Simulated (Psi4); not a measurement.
# NaCl (SMILES [Na][Cl]): r2SCAN/6-311+G(d,p) (sweep point 7)

What is the vertical ionisation energy of NaCl at r2SCAN/6-311+G** (sweep point 7)? Input form: a Python script.

The results are computed with Psi4 1.11.

4 further runs of the same task are left out: 4 set aside as unsound or not needed.

**Experimental background.**

The values below come from reference works and describe the free NaCl monomer, not the rock-salt crystal. As compiled figures, they suit a general check of a calculation better than a fine test. The equilibrium bond length is given as 2.36 Å [7] and, for Na³⁵Cl, as 236.1 pm [5], which agree within rounding. The rotational constant is 0.218 cm⁻¹ [9], as expected for the ³⁵Cl species at that distance. For the stretching vibration, the reference works give 366 cm⁻¹ [11] and, for Na³⁵Cl, 364.6 cm⁻¹ [5] and 380 cm⁻¹ [10]. The last is an old, rough figure and lies well above the usual harmonic wavenumber of about 365 cm⁻¹. The 364.6 cm⁻¹ value is labelled a fundamental [5], but it matches the harmonic constant; anharmonicity puts the true fundamental some 3 to 4 cm⁻¹ lower. It is therefore best compared with a calculated harmonic wavenumber.

The dipole moment is listed as 8.97 D [7], 9.00 D [8] and, for Na³⁵Cl, 30.05 × 10⁻³⁰ C m [5]; the last is equivalent to about 9.0 D. Bond energies depend on the dissociation limit chosen. Measured from the potential minimum, separation into Na⁺ and Cl⁻ takes 5.750 eV [4], whereas separation of Na³⁵Cl into neutral atoms takes 406 kJ/mol [5], or about 4.2 eV. The gap of about 1.5 eV is the ionisation energy of sodium less the electron affinity of chlorine, so the two figures are consistent. An experimental bond energy of 98 kcal/mol [6], about 410 kJ/mol, also fits the neutral limit. The first ionisation energy of the monomer is 8.92 ± 0.06 eV [1]. Its electron affinity is given as 0.727 ± 0.01 eV [2] and as 0.66 eV [3]; the lower figure is an older one, and the higher is to be preferred.

Sources

[1] a printed reference work, on gas-phase ionization energies and ion thermochemistry of chlorine compounds
[2] a printed reference work, on electron affinities of molecules and radicals
[3] a printed reference work, on molecular dipole moments, polarizabilities and electron affinities
[4] a printed reference work, on ionic bond model for alkali halide molecules
[5] a printed reference work, on ionic bonding in gas-phase alkali halide molecules
[6] a printed reference work, on polar covalence and bond energies of gaseous halides
[7] a printed reference work, on thermodynamic properties and molecular dipole moments tables
[8] a printed reference work, on bond lengths and dipole moments of small molecules
[9] a printed reference work, on rotational energy levels and spectroscopy of linear molecules
[10] a printed reference work, on molecular spectroscopy data for small molecules
[11] a printed reference work, on vibrational frequencies versus valence and coordination number

This is context; the session makes no direct comparison.

## Step 1: The structure to begin with

NaCl: 2 atoms, total charge 0, spin state singlet. SMILES: `[Na][Cl]`. The shape is that of a PBE0-D4/def2-TZVP optimisation.

Bond lengths: Na1–Cl2 2.358 Å.

## Step 2: The energy at r2SCAN/6-311+G(d,p) (sweep point 7)

job.py

```python
import psi4

psi4.set_memory(1600000000)
psi4.set_num_threads(1)
psi4.set_output_file('output.dat', False)

m = psi4.geometry("""
0 1
Na    -0.989600     0.304100    -0.517000
Cl     1.019100    -0.364200     0.521000
symmetry c1
""")

psi4.set_options({
    'basis': '6-311+G**',
    'puream': True,
    'scf_type': 'pk',
    'dft_radial_points': 99,
    'dft_spherical_points': 590,
    'd_convergence': 1e-10,
    'e_convergence': 1e-10,
})

e, wfn = psi4.energy("r2scan", return_wfn=True)
print(f'r2scan energy: {e:.10f} Eh')
for k, v in sorted(psi4.core.scalar_variables().items()):
    print(f'{k:45s} {v:18.10f}')
```

The run is started by

```console
$ python job.py
```

output.dat, shortened:

```text
[...]
  Running in c1 symmetry.
[...]
  Nuclear repulsion =   41.970734265337235
[...]
  Multiplicity = 1
[...]
  Nalpha       = 14
  Nbeta        = 14
[...]
    Number of basis functions: 60
[...]
   @RKS iter   1:  -622.40018339469259   -2.28935e-01   7.49170e-03 ADIIS/DIIS
[...]
   @RKS iter  11:  -622.50657431160539   -5.68434e-13   8.74213e-11 DIIS
[...]
    Orbital Energies [Eh]
    ---------------------
    Doubly Occupied:
       1A   -101.089003     2A    -38.252116     3A     -9.248342
       4A     -6.989329     5A     -6.988124     6A     -6.988124
       7A     -2.193496     8A     -1.119385     9A     -1.119385
      10A     -1.116756    11A     -0.648124    12A     -0.218314
      13A     -0.201966    14A     -0.201966
[...]
  @RKS Final Energy:  -622.50657431160539
   => Energetics <=
    Nuclear Repulsion Energy =             41.9707342653372351
    One-Electron Energy =                -949.0663871210133493
    Two-Electron Energy =                 327.3061380464829995
    DFT Exchange-Correlation Energy =     -42.7170595024122193
    Empirical Dispersion Energy =           0.0000000000000000
    VV10 Nonlocal Energy =                  0.0000000000000000
    Total Energy =                       -622.5065743116053909
[...]
 Multipole Moments:
 ------------------------------------------------------------------------------------
     Multipole            Electronic (a.u.)      Nuclear  (a.u.)        Total (a.u.)
 ------------------------------------------------------------------------------------
 L = 1.  Multiply by 2.5417464519 to convert [e a0] to [Debye]
 Dipole X            :         -0.0000000           -0.0000000           -0.0000000
 Dipole Y            :         -0.0000000            0.0000000           -0.0000000
 Dipole Z            :         -4.0618414            0.4742098           -3.5876316
 Magnitude           :                                                    3.5876316
[...]
```

Standard output:

```text
r2scan energy: -622.5065743116 Eh
CURRENT ENERGY                                   -622.5065743116
CURRENT REFERENCE ENERGY                         -622.5065743116
DD SOLVATION ENERGY                                 0.0000000000
DFT FUNCTIONAL TOTAL ENERGY                      -622.5065743116
DFT TOTAL ENERGY                                 -622.5065743116
DFT VV10 ENERGY                                     0.0000000000
DFT XC ENERGY                                     -42.7170595024
GRID ELECTRONS ALPHA                               14.0000001355
GRID ELECTRONS BETA                                14.0000001355
GRID ELECTRONS TOTAL                               28.0000002709
NUCLEAR REPULSION ENERGY                           41.9707342653
ONE-ELECTRON ENERGY                              -949.0663871210
PCM POLARIZATION ENERGY                             0.0000000000
PE ENERGY                                           0.0000000000
SCF ITERATION ENERGY                             -622.5065743116
SCF ITERATIONS                                     11.0000000000
SCF TOTAL ENERGY                                 -622.5065743116
TWO-ELECTRON ENERGY                               327.3061380465
XC GRID RADIAL POINTS                              99.0000000000
XC GRID SPHERICAL POINTS                          590.0000000000
XC GRID TOTAL POINTS                           114792.0000000000
```

It took 4.5 s on 1 thread of AMD EPYC 9R45 (Zen 5), shared host; peak memory 0.62 GiB.

## Step 3: The doublet cation at the same level

run.py

```python
import psi4

psi4.set_memory(1600000000)
psi4.set_num_threads(1)
psi4.set_output_file('psi4.out', False)

molecule = psi4.geometry("""
1 2
Na    -0.989600     0.304100    -0.517000
Cl     1.019100    -0.364200     0.521000
symmetry c1
""")

psi4.set_options({
    'reference': 'uks',
    'puream': True,
    'scf_type': 'pk',
    'dft_radial_points': 99,
    'dft_spherical_points': 590,
    'd_convergence': 1e-10,
    'e_convergence': 1e-10,
    'maxiter': 150,
})

e_tot, wfn = psi4.energy("r2scan/6-311+G**", return_wfn=True)
print(f'total energy {e_tot:.8f} hartree = {e_tot * 27.211386:.5f} eV')
```

The run is started by

```console
$ python run.py
```

psi4.out, shortened:

```text
[...]
  Running in c1 symmetry.
[...]
  Nuclear repulsion =   41.970734265337235
[...]
  Multiplicity = 2
[...]
  Nalpha       = 14
  Nbeta        = 13
[...]
    Number of basis functions: 60
[...]
   @UKS iter   1:  -622.15277663673817    1.84713e-02   3.30142e-03 DIIS/ADIIS
[...]
   @UKS iter  19:  -622.16359129459704   -3.41061e-13   9.16561e-12 DIIS
[...]
   @S^2 Observed:                7.533989819E-01
[...]
    Orbital Energies [Eh]
    ---------------------
    Alpha Occupied:
       1A   -101.478911     2A    -38.474101     3A     -9.633750
       4A     -7.392230     5A     -7.369177     6A     -7.367972
       7A     -2.414515     8A     -1.340226     9A     -1.340048
      10A     -1.339462    11A     -1.029970    12A     -0.601473
      13A     -0.554892    14A     -0.539004
    Alpha Virtual:
      15A     -0.208078    16A     -0.131712    17A     -0.128018
      18A     -0.116183    19A     -0.077281    20A     -0.059214
      21A     -0.057921    22A     -0.054280    23A     -0.030395
      24A     -0.026280    25A     -0.024377    26A     -0.020484
[...]
  @UKS Final Energy:  -622.16359129459704
   => Energetics <=
    Nuclear Repulsion Energy =             41.9707342653372351
    One-Electron Energy =                -940.2841053504946558
    Two-Electron Energy =                 318.6022355546877520
    DFT Exchange-Correlation Energy =     -42.4524557641274711
    Empirical Dispersion Energy =           0.0000000000000000
    VV10 Nonlocal Energy =                  0.0000000000000000
    Total Energy =                       -622.1635912945970404
[...]
 Multipole Moments:
 ------------------------------------------------------------------------------------
     Multipole            Electronic (a.u.)      Nuclear  (a.u.)        Total (a.u.)
 ------------------------------------------------------------------------------------
 L = 1.  Multiply by 2.5417464519 to convert [e a0] to [Debye]
 Dipole X            :          0.0000000           -0.0000000            0.0000000
 Dipole Y            :         -0.0000000            0.0000000           -0.0000000
 Dipole Z            :         -2.7050248            0.4742098           -2.2308150
 Magnitude           :                                                    2.2308150
[...]
```

On the terminal:

```text
total energy -622.16359129 hartree = -16929.93364 eV
```

It took 9.6 s on 1 thread of AMD EPYC 9R45 (Zen 5), shared host; peak memory 0.62 GiB.

## Step 4: Outcome

Level: r2SCAN/6-311+G** (sweep point 7).

```
                                          quantity          value
                        singlet NaCl: total energy  -622.50657 Eh
                       singlet NaCl: dipole moment         9.12 D
                         singlet NaCl: HOMO energy       -5.50 eV
                         singlet NaCl: LUMO energy       -1.58 eV
                       singlet NaCl: HOMO–LUMO gap        3.91 eV
                      doublet cation: total energy  -622.16359 Eh
doublet cation: HOMO energy (highest over α and β)      -14.16 eV
 doublet cation: LUMO energy (lowest over α and β)      -13.06 eV
                              doublet cation: ⟨S²⟩          0.753
vertical ionisation energy (to the doublet cation)       9.333 eV
```

The vertical ionisation energy comes to 9.33 eV (901 kJ/mol). The negative HOMO energy of the first species, 5.50 eV, lies 3.84 eV below that difference.
